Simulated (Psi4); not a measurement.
# CAM-B3LYP/cc-pVTZ run of MgF2 (SMILES [F][Mg][F])

What is the vertical ionisation energy of MgF2 at CAM-B3LYP/cc-pVTZ? 

Program for the calculation: Psi4 1.11.

1 further run of the same task is left out (set aside as unsound or not needed).

**What is known from experiment.**

All the values below are compiled ones from reference works, and they serve as general checks rather than fine tests.

The standard enthalpy of formation of the gas from the elements is given as −723.5 kJ/mol [1]. An older compiled value, −182.9 kcal/mol at 298.15 K [2], is about 40 kJ/mol more negative. The first is the better reference, since it lies close to the modern value of about −174 kcal/mol and the second does not.

The mean Mg–F bond energy is listed as 131.3 kcal/mol [5]. This is half the energy of separating the molecule into atoms, not the energy needed to remove the first fluorine. It is also an old figure, some 8 kcal/mol above what modern thermochemistry gives.

The Mg–F bond length is 177 pm in the isolated molecule [6], an older value from electron diffraction at high temperature. It is suited only to a check to within a few picometres, and thermal motion makes it longer than the calculated equilibrium distance.

Two sets of vibrational frequencies refer to molecules held in a matrix. One, listed for a linear molecule, has the symmetric stretch at 550, the bend at 249 and the antisymmetric stretch at 842 cm⁻¹ [3]. The other, listed for a bent molecule, has 477, 240 and 840 cm⁻¹ [4]. The bent geometry, the 477 cm⁻¹ assignment and the assignment of the bend have all been disputed, so the antisymmetric stretch is the most useful of the three for comparison. Anharmonicity and the interaction with the matrix both tend to place its observed band below the harmonic frequency calculated for the free molecule.

Sources

[1] a printed reference work, on thermodynamic data and electrode potentials of magnesium compounds
[2] a printed reference work, on thermodynamic tables of gaseous halides and elements
[3] a printed reference work, on vibrational frequencies of triatomic metal halide molecules
[4] a printed reference work, on vibrational frequencies of triatomic metal halides
[5] a printed reference work, on polar covalence and bond energies of gaseous halides
[6] a printed reference work, on bonding and geometry of period 3 fluorides

This is context; the session makes no direct comparison.

## (1) The molecule

MgF2 has 3 atoms, charge 0, and is taken as a singlet. SMILES: `[F][Mg][F]`. The coordinates come from a PBE0-D4/def2-TZVP relaxation.

Bond lengths: F1–Mg2 1.746 Å, Mg2–F3 1.746 Å. Angles: F1–Mg2–F3 180.0°.

## (2) Energy and forces at CAM-B3LYP/cc-pVTZ

input.dat

```
memory 1600 MB

molecule molecule1 {
  0 1
  F     -1.414800     0.734800    -0.700800
  Mg    -0.003600    -0.021600    -0.004400
  F      1.407500    -0.778000     0.691900
  symmetry c1
}

set {
  basis                cc-pVTZ
  puream               true
  e_convergence        1e-09
  d_convergence        1e-08
  scf_type             pk
  dft_radial_points    99
  dft_spherical_points 590
}

E, wfn = gradient("cam-b3lyp", return_wfn=True)
oeprop(wfn, "DIPOLE", "MULLIKEN_CHARGES", "QUADRUPOLE", title="CAM-B3LYP")
```

Run with:

```sh
$ psi4 -i input.dat -o output.dat -n 1
```

output.dat:

```text
Psi4 1.11 release

gradient() will perform analytic gradient computation.

   => Loading Basis Set <=

    Name: CC-PVTZ
    Role: ORBITAL
    Keyword: BASIS

         ---------------------------------------------------------
                                   SCF
                              RKS Reference
                        1 Threads,   1525 MiB Core
         ---------------------------------------------------------

  ==> Geometry <==

    Molecular point group: c1
    Full point group: C1

    Geometry (in Angstrom), charge = 0, multiplicity = 1:

       Center              X                  Y                   Z               Mass
    ------------   -----------------  -----------------  -----------------  -----------------
         F            0.000014480272     0.000017332862    -1.745986872492    18.998403162730
         MG           0.000014480272     0.000017332862     0.000036999052    23.985041697000
         F           -0.000032761279    -0.000039215198     1.745940162051    18.998403162730

  Running in c1 symmetry.

  Rotational constants: A = 844593603.80680  B =      0.14554  C =      0.14554 [cm^-1]
  Rotational constants: A = 25320279249631.72656  B =   4363.14629  C =   4363.14629 [MHz]
  Nuclear repulsion =   77.741575511207913

  Charge       = 0
  Multiplicity = 1
  Electrons    = 30
  Nalpha       = 15
  Nbeta        = 15

  ==> Algorithm <==

  SCF Algorithm Type is PK.
  DIIS enabled.
  MOM disabled.
  Fractional occupation disabled.
  Guess Type is SAD.
  Energy threshold   = 1.00e-09
  Density threshold  = 1.00e-08
  Integral threshold = 1.00e-12

  ==> Primary Basis <==

  Basis Set: CC-PVTZ
    Blend: CC-PVTZ
    Number of shells: 32
    Number of basis functions: 94
    Number of Cartesian functions: 109
    Spherical Harmonics?: true
    Max angular momentum: 3

  ==> DFT Potential <==

   => LibXC <=

    Version 7.1.2

   => Composite Functional: CAM-B3LYP <=

    CAM-B3LYP Hyb-GGA Exchange-Correlation Functional

    Deriv               =              1
    GGA                 =           TRUE
    Meta                =          FALSE

    Exchange Hybrid     =           TRUE
    MP2 Hybrid          =          FALSE

   => Exchange Functionals <=

    0.3500         Becke 88 [omega = 0.3300]
    0.4600   Short-range recipe for B88 functional - erf [omega = 0.3300]

   => Exact (HF) Exchange <=

    0.4600            HF,LR [omega = 0.3300]
    0.1900               HF

   => Correlation Functionals <=

    0.1900   Vosko, Wilk & Nusair (VWN5)
    0.8100   Lee, Yang & Parr

   => LibXC Density Thresholds  <==

    XC_HYB_GGA_XC_CAM_B3LYP:  1.00E-14

   => Molecular Quadrature <=

    Radial Scheme          =       TREUTLER
    Pruning Scheme         =           NONE
    Nuclear Scheme         =       TREUTLER

    Blocking Scheme        =         OCTREE
    BS radius alpha        =              1
    Pruning alpha          =              1
    Radial Points          =             99
    Spherical Points       =            590
    Total Points           =         169280
    Total Blocks           =           1319
    Max Points             =            256
    Max Functions          =             86
    Weights Tolerance      =       1.00E-15

  ==> Integral Setup <==

  Using in-core PK algorithm.
   Calculation information:
      Number of atoms:                   3
      Number of AO shells:              32
      Number of primitives:            124
      Number of atomic orbitals:       109
      Number of basis functions:        94

      Integral cutoff                 1.00e-12
      Number of threads:                 1

  Performing in-core PK
  Using 29911035 doubles for integral storage.
  We computed 119091 shell quartets total.
  Whereas there are 139656 unique shell quartets.

  Computing range-separated integrals for PK
  We computed 119091 wK shell quartets total.
  Whereas there are 139656 wK unique shell quartets.

  ==> DiskJK: Disk-Based J/K Matrices <==

    J tasked:                  Yes
    K tasked:                  Yes
    wK tasked:                 Yes
    Omega:               3.300E-01
    Memory [MiB]:              798
    Schwarz Cutoff:          1E-12

  Cached 100.0% of DFT collocation blocks in 0.338 [GiB].

  Minimum eigenvalue in the overlap matrix is 8.9824133719E-04.
  Reciprocal condition number of the overlap matrix is 2.2936358184E-04.
    Using symmetric orthogonalization.

  ==> Pre-Iterations <==

  SCF Guess: Superposition of Atomic Densities via on-the-fly atomic UHF (no occupation information).

   -------------------------
    Irrep   Nso     Nmo
   -------------------------
     A         94      94
   -------------------------
    Total      94      94
   -------------------------

  ==> Iterations <==

                        Total Energy        Delta E     RMS |[F,P]|

   @RKS iter SAD:  -398.91030720783772   -3.98910e+02   0.00000e+00
   @RKS iter   1:  -399.71225434004225   -8.01947e-01   8.99185e-03 ADIIS/DIIS
   @RKS iter   2:  -399.35796227559808    3.54292e-01   1.50596e-02 ADIIS/DIIS
   @RKS iter   3:  -399.94010885079479   -5.82147e-01   4.65470e-04 ADIIS/DIIS
   @RKS iter   4:  -399.94044972468458   -3.40874e-04   1.44248e-04 ADIIS/DIIS
   @RKS iter   5:  -399.94049507309103   -4.53484e-05   2.94074e-05 DIIS
   @RKS iter   6:  -399.94049712920253   -2.05611e-06   1.83657e-06 DIIS
   @RKS iter   7:  -399.94049714062692   -1.14244e-08   6.83820e-07 DIIS
   @RKS iter   8:  -399.94049714175702   -1.13010e-09   2.97180e-07 DIIS
   @RKS iter   9:  -399.94049714203936   -2.82341e-10   2.37869e-08 DIIS
   @RKS iter  10:  -399.94049714204942   -1.00613e-11   4.96267e-09 DIIS
  Energy and wave function converged.

  ==> Post-Iterations <==

   Electrons on quadrature grid:
      Ntotal   =   29.9999996084 ; deviation = -3.916e-07

    Orbital Energies [Eh]
    ---------------------

    Doubly Occupied:

       1A    -46.936277     2A    -24.671517     3A    -24.671505
       4A     -3.216087     5A     -1.962696     6A     -1.962696
       7A     -1.955830     8A     -1.167321     9A     -1.161351
      10A     -0.467996    11A     -0.445973    12A     -0.434060
      13A     -0.434060    14A     -0.430515    15A     -0.430515

    Virtual:

      16A     -0.038185    17A      0.024751    18A      0.024751
      19A      0.065980    20A      0.135468    21A      0.140988
      22A      0.140988    23A      0.240600    24A      0.240600
      25A      0.269000    26A      0.340771    27A      0.340771
      28A      0.449861    29A      0.570838    30A      0.570838
      31A      0.667787    32A      0.787347    33A      0.787347
      34A      0.803437    35A      0.806083    36A      0.806083
      37A      0.806412    38A      0.806412    39A      0.816938
      40A      0.831543    41A      0.831543    42A      0.917678
      43A      0.917678    44A      0.991658    45A      1.066229
      46A      1.066229    47A      1.077565    48A      1.077565
      49A      1.124836    50A      1.483092    51A      1.770193
      52A      2.059106    53A      2.095535    54A      2.095535
      55A      2.203219    56A      2.203219    57A      2.334177
      58A      2.334177    59A      2.672087    60A      2.672087
      61A      2.774246    62A      2.948164    63A      4.719044
      64A      4.719044    65A      4.819173    66A      4.819173
      67A      4.852893    68A      5.039658    69A      6.998137
      70A      6.998138    71A      7.006858    72A      7.006858
      73A      7.009090    74A      7.009090    75A      7.011662
      76A      7.014548    77A      7.014548    78A      7.014750
      79A      7.018449    80A      7.018450    81A      7.028681
      82A      7.028681    83A      8.394758    84A      8.394759
      85A      8.450050    86A      8.450051    87A      8.541567
      88A      8.541567    89A      8.663244    90A      8.763585
      91A      8.763585    92A      8.795618    93A     10.978035
      94A     11.707118

    Final Occupation by Irrep:
              A
    DOCC [    15 ]
    NA   [    15 ]
    NB   [    15 ]

  @RKS Final Energy:  -399.94049714204942

   => Energetics <=

    Nuclear Repulsion Energy =             77.7415755112079125
    One-Electron Energy =                -715.2219306610508056
    Two-Electron Energy =                 265.7373710952047645
    DFT Exchange-Correlation Energy =     -28.1975130874112558
    Empirical Dispersion Energy =           0.0000000000000000
    VV10 Nonlocal Energy =                  0.0000000000000000
    Total Energy =                       -399.9404971420494235

Computation Completed

Properties will be evaluated at   0.000000,   0.000000,   0.000000 [a0]

Properties computed using the SCF density matrix

 Multipole Moments:

 ------------------------------------------------------------------------------------
     Multipole            Electronic (a.u.)      Nuclear  (a.u.)        Total (a.u.)
 ------------------------------------------------------------------------------------

 L = 1.  Multiply by 2.5417464519 to convert [e a0] to [Debye]
 Dipole X            :          0.0000445            0.0000175            0.0000620
 Dipole Y            :          0.0000533            0.0000209            0.0000742
 Dipole Z            :          0.0001210            0.0000446            0.0001656
 Magnitude           :                                                    0.0001918

 ------------------------------------------------------------------------------------

	total time  =         10 seconds =       0.17 minutes

         ------------------------------------------------------------
                                   SCF GRAD
         ------------------------------------------------------------

  ==> Geometry <==

    Molecular point group: c1
    Full point group: C1

    Geometry (in Angstrom), charge = 0, multiplicity = 1:

       Center              X                  Y                   Z               Mass
    ------------   -----------------  -----------------  -----------------  -----------------
         F            0.000014480272     0.000017332862    -1.745986872492    18.998403162730
         MG           0.000014480272     0.000017332862     0.000036999052    23.985041697000
         F           -0.000032761279    -0.000039215198     1.745940162051    18.998403162730

  Nuclear repulsion =   77.741575511207913

  ==> Basis Set <==

  Basis Set: CC-PVTZ
    Blend: CC-PVTZ
    Number of shells: 32
    Number of basis functions: 94
    Number of Cartesian functions: 109
    Spherical Harmonics?: true
    Max angular momentum: 3

  ==> DirectJKGrad: Integral-Direct SCF Gradients <==

    Gradient:                    1
    J tasked:                  Yes
    K tasked:                  Yes
    wK tasked:                 Yes
    Omega:               3.300E-01
    Integrals threads:           1
    Schwarz Cutoff:          1E-12

  ==> DFT Potential <==

   => LibXC <=

    Version 7.1.2

   => Composite Functional: CAM-B3LYP <=

    CAM-B3LYP Hyb-GGA Exchange-Correlation Functional

    Deriv               =              1
    GGA                 =           TRUE
    Meta                =          FALSE

    Exchange Hybrid     =           TRUE
    MP2 Hybrid          =          FALSE

   => Exchange Functionals <=

    0.3500         Becke 88 [omega = 0.3300]
    0.4600   Short-range recipe for B88 functional - erf [omega = 0.3300]

   => Exact (HF) Exchange <=

    0.4600            HF,LR [omega = 0.3300]
    0.1900               HF

   => Correlation Functionals <=

    0.1900   Vosko, Wilk & Nusair (VWN5)
    0.8100   Lee, Yang & Parr

   => LibXC Density Thresholds  <==

    XC_HYB_GGA_XC_CAM_B3LYP:  1.00E-14

   => Molecular Quadrature <=

    Radial Scheme          =       TREUTLER
    Pruning Scheme         =           NONE
    Nuclear Scheme         =       TREUTLER

    Blocking Scheme        =         OCTREE
    BS radius alpha        =              1
    Pruning alpha          =              1
    Radial Points          =             99
    Spherical Points       =            590
    Total Points           =         169280
    Total Blocks           =           1319
    Max Points             =            256
    Max Functions          =             86
    Weights Tolerance      =       1.00E-15

  -Total Gradient:
     Atom            X                  Y                   Z
    ------   -----------------  -----------------  -----------------
       1       -0.000000303661    -0.000000363482    -0.000296143142
       2        0.000000636609     0.000000762020     0.000051555154
       3       -0.000000310304    -0.000000371433     0.000244639580

	total time  =         20 seconds =       0.33 minutes

Properties will be evaluated at   0.000000,   0.000000,   0.000000 [a0]

Properties computed using the CAM-B3LYP density matrix

 Multipole Moments:

 ------------------------------------------------------------------------------------
     Multipole            Electronic (a.u.)      Nuclear  (a.u.)        Total (a.u.)
 ------------------------------------------------------------------------------------

 L = 1.  Multiply by 2.5417464519 to convert [e a0] to [Debye]
 Dipole X            :          0.0000445            0.0000175            0.0000620
 Dipole Y            :          0.0000533            0.0000209            0.0000742
 Dipole Z            :          0.0001210            0.0000446            0.0001656
 Magnitude           :                                                    0.0001918

 L = 2.  Multiply by 1.3450342976 to convert [e a0^2] to [Debye ang]
 Quadrupole XX       :        -11.7089417            0.0000001          -11.7089417
 Quadrupole XY       :         -0.0000001            0.0000001           -0.0000000
 Quadrupole XZ       :          0.0028281           -0.0026509            0.0001772
 Quadrupole YY       :        -11.7089417            0.0000001          -11.7089417
 Quadrupole YZ       :          0.0033853           -0.0031731            0.0002121
 Quadrupole ZZ       :       -220.7567654          195.9478800          -24.8088854
 Traceless XX        :         69.6826079          -65.3159600            4.3666479
 Traceless YY        :         69.6826079          -65.3159600            4.3666479
 Traceless ZZ        :       -139.3652158          130.6319200           -8.7332959

 ------------------------------------------------------------------------------------
  Mulliken Charges: (a.u.)
   Center  Symbol    Alpha    Beta     Spin     Total
       1     F     4.72009  4.72009  0.00000 -0.44019
       2    MG     5.55983  5.55983  0.00000  0.88033
       3     F     4.72007  4.72007  0.00000 -0.44014

   Total alpha = 15.00000, Total beta = 15.00000, Total charge = -0.00000

    Psi4 run time: 0:00:30.07
```

Wall time 31 s (1 thread of Intel Xeon 6975P-C (Granite Rapids), shared host); peak memory 1.2 GiB.

(Continued in part 2 of 2.)
